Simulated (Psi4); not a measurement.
# CF4 (SMILES FC(F)(F)F) at B3LYP/6-31G(d) (Cartesian functions), part 2 of 2

Psi4 1.11. The steps go on from the part before.

**3. The distorted shape at the same level**

The input, cf4.py:

```python
import psi4

psi4.set_memory(1600000000)
psi4.set_num_threads(1)
psi4.core.set_output_file('run.log', False)

geom = psi4.geometry("""
0 1
F     -0.707905     0.256682     1.276860
C      0.152195     0.216682     0.279060
F      1.299695    -0.269918     0.707460
F     -0.464000    -0.786000    -0.966200
F      0.338795     1.434382    -0.189340
symmetry c1
no_reorient
no_com
""")

options = {'basis': '6-31G*', 'puream': False, 'e_convergence': 1e-09, 'd_convergence': 1e-08, 'scf_type': 'pk', 'dft_radial_points': 99, 'dft_spherical_points': 590}
psi4.set_options(options)

e, wfn = psi4.energy('b3lyp', return_wfn=True)
psi4.oeprop(wfn, 'MULLIKEN_CHARGES', 'WIBERG_LOWDIN_INDICES', 'MAYER_INDICES')
print('E =', round(e, 9))
for k, v in sorted(psi4.core.scalar_variables().items()):
    print(f'{k:45s} {v:18.10f}')
```

Launch:

```sh
$ python cf4.py
```

run.log:

```text
=> Loading Basis Set <=

    Name: 6-31G*
    Role: ORBITAL
    Keyword: BASIS

         ---------------------------------------------------------
                                   SCF
                              RKS Reference
                        1 Threads,   1525 MiB Core
         ---------------------------------------------------------

  ==> Geometry <==

    Molecular point group: c1
    Full point group: C1

    Geometry (in Angstrom), charge = 0, multiplicity = 1:

       Center              X                  Y                   Z               Mass
    ------------   -----------------  -----------------  -----------------  -----------------
         F           -0.707905000000     0.256682000000     1.276860000000    18.998403162730
         C            0.152195000000     0.216682000000     0.279060000000    12.000000000000
         F            1.299695000000    -0.269918000000     0.707460000000    18.998403162730
         F           -0.464000000000    -0.786000000000    -0.966200000000    18.998403162730
         F            0.338795000000     1.434382000000    -0.189340000000    18.998403162730

  Running in c1 symmetry.

  Rotational constants: A =      0.19152  B =      0.14286  C =      0.14284 [cm^-1]
  Rotational constants: A =   5741.58181  B =   4282.74094  C =   4282.23301 [MHz]
  Nuclear repulsion =  193.204252064749426

  Charge       = 0
  Multiplicity = 1
  Electrons    = 42
  Nalpha       = 21
  Nbeta        = 21

  ==> Algorithm <==

  SCF Algorithm Type is PK.
  DIIS enabled.
  MOM disabled.
  Fractional occupation disabled.
  Guess Type is SAD.
  Energy threshold   = 1.00e-09
  Density threshold  = 1.00e-08
  Integral threshold = 1.00e-12

  ==> Primary Basis <==

  Basis Set: 6-31G*
    Blend: 6-31G*
    Number of shells: 30
    Number of basis functions: 75
    Number of Cartesian functions: 75
    Spherical Harmonics?: false
    Max angular momentum: 2

  ==> DFT Potential <==

   => LibXC <=

    Version 7.1.2

   => Composite Functional: B3LYP <=

    B3LYP Hyb-GGA Exchange-Correlation Functional

    Deriv               =              1
    GGA                 =           TRUE
    Meta                =          FALSE

    Exchange Hybrid     =           TRUE
    MP2 Hybrid          =          FALSE

   => Exchange Functionals <=

    0.0800   Slater exchange
    0.7200         Becke 88

   => Exact (HF) Exchange <=

    0.2000               HF

   => Correlation Functionals <=

    0.1900   Vosko, Wilk & Nusair (VWN5_RPA)
    0.8100   Lee, Yang & Parr

   => LibXC Density Thresholds  <==

    XC_HYB_GGA_XC_B3LYP:  1.00E-15

   => Molecular Quadrature <=

    Radial Scheme          =       TREUTLER
    Pruning Scheme         =           NONE
    Nuclear Scheme         =       TREUTLER

    Blocking Scheme        =         OCTREE
    BS radius alpha        =              1
    Pruning alpha          =              1
    Radial Points          =             99
    Spherical Points       =            590
    Total Points           =         278779
    Total Blocks           =           2096
    Max Points             =            256
    Max Functions          =             73
    Weights Tolerance      =       1.00E-15

  ==> Integral Setup <==

  Using in-core PK algorithm.
   Calculation information:
      Number of atoms:                   5
      Number of AO shells:              30
      Number of primitives:             75
      Number of atomic orbitals:        75
      Number of basis functions:        75

      Integral cutoff                 1.00e-12
      Number of threads:                 1

  Performing in-core PK
  Using 8125350 doubles for integral storage.
  We computed 99865 shell quartets total.
  Whereas there are 108345 unique shell quartets.

  ==> DiskJK: Disk-Based J/K Matrices <==

    J tasked:                  Yes
    K tasked:                  Yes
    wK tasked:                  No
    Memory [MiB]:              611
    Schwarz Cutoff:          1E-12

  Cached 100.0% of DFT collocation blocks in 0.520 [GiB].

  Minimum eigenvalue in the overlap matrix is 2.3925926906E-03.
  Reciprocal condition number of the overlap matrix is 4.1152268153E-04.
    Using symmetric orthogonalization.

  ==> Pre-Iterations <==

  SCF Guess: Superposition of Atomic Densities via on-the-fly atomic UHF (no occupation information).

   -------------------------
    Irrep   Nso     Nmo
   -------------------------
     A         75      75
   -------------------------
    Total      75      75
   -------------------------

  ==> Iterations <==

                        Total Energy        Delta E     RMS |[F,P]|

   @RKS iter SAD:  -436.95922257087159   -4.36959e+02   0.00000e+00
   @RKS iter   1:  -437.28139928309719   -3.22177e-01   8.41711e-03 ADIIS/DIIS
   @RKS iter   2:  -436.81291231903191    4.68487e-01   1.76200e-02 ADIIS/DIIS
   @RKS iter   3:  -437.41121618705051   -5.98304e-01   2.23630e-03 ADIIS/DIIS
   @RKS iter   4:  -437.41865762800558   -7.44144e-03   9.06240e-04 ADIIS/DIIS
   @RKS iter   5:  -437.42007807537243   -1.42045e-03   1.43559e-04 ADIIS/DIIS
   @RKS iter   6:  -437.42012637508554   -4.82997e-05   3.06313e-05 DIIS
   @RKS iter   7:  -437.42012836848193   -1.99340e-06   1.90948e-06 DIIS
   @RKS iter   8:  -437.42012837625253   -7.77061e-09   3.52498e-07 DIIS
   @RKS iter   9:  -437.42012837653999   -2.87457e-10   3.93108e-08 DIIS
   @RKS iter  10:  -437.42012837654318   -3.18323e-12   2.20177e-08 DIIS
   @RKS iter  11:  -437.42012837654335   -1.70530e-13   5.28542e-09 DIIS
  Energy and wave function converged.

  ==> Post-Iterations <==

   Electrons on quadrature grid:
      Ntotal   =   42.0000001388 ; deviation = 1.388e-07

    Orbital Energies [Eh]
    ---------------------

    Doubly Occupied:

       1A    -24.789244     2A    -24.789243     3A    -24.789228
       4A    -24.692573     5A    -10.543390     6A     -1.375126
       7A     -1.282066     8A     -1.282046     9A     -1.128902
      10A     -0.740211    11A     -0.644320    12A     -0.644311
      13A     -0.606751    14A     -0.511904    15A     -0.511899
      16A     -0.477230    17A     -0.477219    18A     -0.453287
      19A     -0.428797    20A     -0.380702    21A     -0.380702

    Virtual:

      22A     -0.050815    23A      0.159953    24A      0.159985
      25A      0.174798    26A      0.454169    27A      0.466743
      28A      0.466747    29A      0.556197    30A      0.988458
      31A      0.988467    32A      1.020204    33A      1.020212
      34A      1.035448    35A      1.118966    36A      1.268616
      37A      1.268623    38A      1.281049    39A      1.329430
      40A      1.329441    41A      1.352376    42A      1.352387
      43A      1.365247    44A      1.375391    45A      1.581238
      46A      1.581247    47A      1.738813    48A      1.768826
      49A      1.779412    50A      1.779430    51A      1.783343
      52A      1.804448    53A      1.804450    54A      1.876084
      55A      1.876086    56A      1.959125    57A      1.959176
      58A      2.020539    59A      2.020555    60A      2.028778
      61A      2.162142    62A      2.419660    63A      2.419720
      64A      2.468323    65A      2.677307    66A      2.677313
      67A      2.788895    68A      2.982406    69A      2.982451
      70A      2.987098    71A      3.919328    72A      4.238407
      73A      4.238481    74A      4.239117    75A      5.316252

    Final Occupation by Irrep:
              A
    DOCC [    21 ]
    NA   [    21 ]
    NB   [    21 ]

  @RKS Final Energy:  -437.42012837654335

   => Energetics <=

    Nuclear Repulsion Energy =            193.2042520647494257
    One-Electron Energy =                -992.0559504612705268
    Two-Electron Energy =                 399.5468821612637385
    DFT Exchange-Correlation Energy =     -38.1153121412859761
    Empirical Dispersion Energy =           0.0000000000000000
    VV10 Nonlocal Energy =                  0.0000000000000000
    Total Energy =                       -437.4201283765433459

Computation Completed

Properties will be evaluated at   0.000000,   0.000000,   0.000000 [a0]

Properties computed using the SCF density matrix

 Multipole Moments:

 ------------------------------------------------------------------------------------
     Multipole            Electronic (a.u.)      Nuclear  (a.u.)        Total (a.u.)
 ------------------------------------------------------------------------------------

 L = 1.  Multiply by 2.5417464519 to convert [e a0] to [Debye]
 Dipole X            :         -9.4404087            9.6611020            0.2206932
 Dipole Y            :        -12.8998148           13.2590857            0.3592709
 Dipole Z            :        -16.8134757           17.2595868            0.4461111
 Magnitude           :                                                    0.6138373

 ------------------------------------------------------------------------------------

	total time  =         10 seconds =       0.17 minutes

Properties will be evaluated at   0.000000,   0.000000,   0.000000 [a0]
OEProp: No title given, name of density matrix used for the following properties is 'SCF density'
  Mulliken Charges: (a.u.)
   Center  Symbol    Alpha    Beta     Spin     Total
       1     F     4.59637  4.59637  0.00000 -0.19274
       2     C     2.54630  2.54630  0.00000  0.90740
       3     F     4.59639  4.59639  0.00000 -0.19278
       4     F     4.66457  4.66457  0.00000 -0.32913
       5     F     4.59637  4.59637  0.00000 -0.19275

   Total alpha = 21.00000, Total beta = 21.00000, Total charge = -0.00000

  Mayer Bond Indices:

  Irrep: 1 Size: 5 x 5

                 1                   2                   3                   4                   5

    1     0.00000000000000     1.09690245370709     0.02214403724516     0.03693119536009     0.02214724678291
    2     1.09690245370709     0.00000000000000     1.09686031393786     0.88594000665388     1.09689340525679
    3     0.02214403724516     1.09686031393786     0.00000000000000     0.03693108166158     0.02214596647045
    4     0.03693119536009     0.88594000665388     0.03693108166158     0.00000000000000     0.03693250622937
    5     0.02214724678291     1.09689340525679     0.02214596647045     0.03693250622937     0.00000000000000

  Atomic Valences:

 #  #
 Irrep: 1
      1:    1.178124933095248
      2:    4.176596179555621
      3:    1.178081399315050
      4:    0.996734789904930
      5:    1.178119124739528

  Wiberg Bond Indices using Orthogonal Lowdin Orbitals:

  Irrep: 1 Size: 5 x 5

                 1                   2                   3                   4                   5

    1     0.00000000000000     1.28461613567197     0.08020650672292     0.07493814925859     0.07817067736627
    2     1.28461613567197     0.00000000000000     1.28335635123416     0.86482004343351     1.28365968806982
    3     0.08020650672292     1.28335635123416     0.00000000000000     0.07437562283107     0.07855528336000
    4     0.07493814925859     0.86482004343351     0.07437562283107     0.00000000000000     0.07492187185940
    5     0.07817067736627     1.28365968806982     0.07855528336000     0.07492187185940     0.00000000000000

  Atomic Valences:

 #  #
 Irrep: 1
      1:    1.517931469019745
      2:    4.716452218409463
      3:    1.516493764148143
      4:    1.089055687382577
      5:    1.515307520655486
```

On the terminal:

```text
E = -437.420128377
CURRENT ENERGY                                   -437.4201283765
CURRENT REFERENCE ENERGY                         -437.4201283765
DD SOLVATION ENERGY                                 0.0000000000
DFT FUNCTIONAL TOTAL ENERGY                      -437.4201283765
DFT TOTAL ENERGY                                 -437.4201283765
DFT VV10 ENERGY                                     0.0000000000
DFT XC ENERGY                                     -38.1153121413
GRID ELECTRONS ALPHA                               21.0000000694
GRID ELECTRONS BETA                                21.0000000694
GRID ELECTRONS TOTAL                               42.0000001388
NUCLEAR REPULSION ENERGY                          193.2042520647
ONE-ELECTRON ENERGY                              -992.0559504613
PCM POLARIZATION ENERGY                             0.0000000000
PE ENERGY                                           0.0000000000
SCF ITERATION ENERGY                             -437.4201283765
SCF ITERATIONS                                     11.0000000000
SCF TOTAL ENERGY                                 -437.4201283765
TWO-ELECTRON ENERGY                               399.5468821613
XC GRID RADIAL POINTS                              99.0000000000
XC GRID SPHERICAL POINTS                          590.0000000000
XC GRID TOTAL POINTS                           278779.0000000000
```

Run time: 13 s. Hardware: 1 thread of AMD EPYC 7R43 (Zen 3), shared host; peak memory 0.8 GiB.

**4. Results**

What follows sums up all 2 parts.

Level: B3LYP/6-31G* (Cartesian functions).

| quantity | value |
| --- | --- |
| first shape: total energy | -437.47572 Eh |
| first shape: dipole moment | 0.00 D |
| first shape: HOMO energy | -11.64 eV |
| first shape: LUMO energy | 5.35 eV |
| first shape: HOMO–LUMO gap | 16.99 eV |
| distorted shape: total energy | -437.42013 Eh |
| distorted shape: dipole moment | 1.56 D |
| distorted shape: HOMO energy | -10.36 eV |
| distorted shape: LUMO energy | -1.38 eV |
| distorted shape: HOMO–LUMO gap | 8.98 eV |
| energy change with the C2–F4 bond stretched from 1.318 to 1.713 Å | 1.513 eV |

With the C2–F4 bond stretched from 1.318 to 1.713 Å the energy rises by 1.51 eV (146 kJ/mol). The first shape isn't relaxed at this level, so the change isn't measured from a minimum.
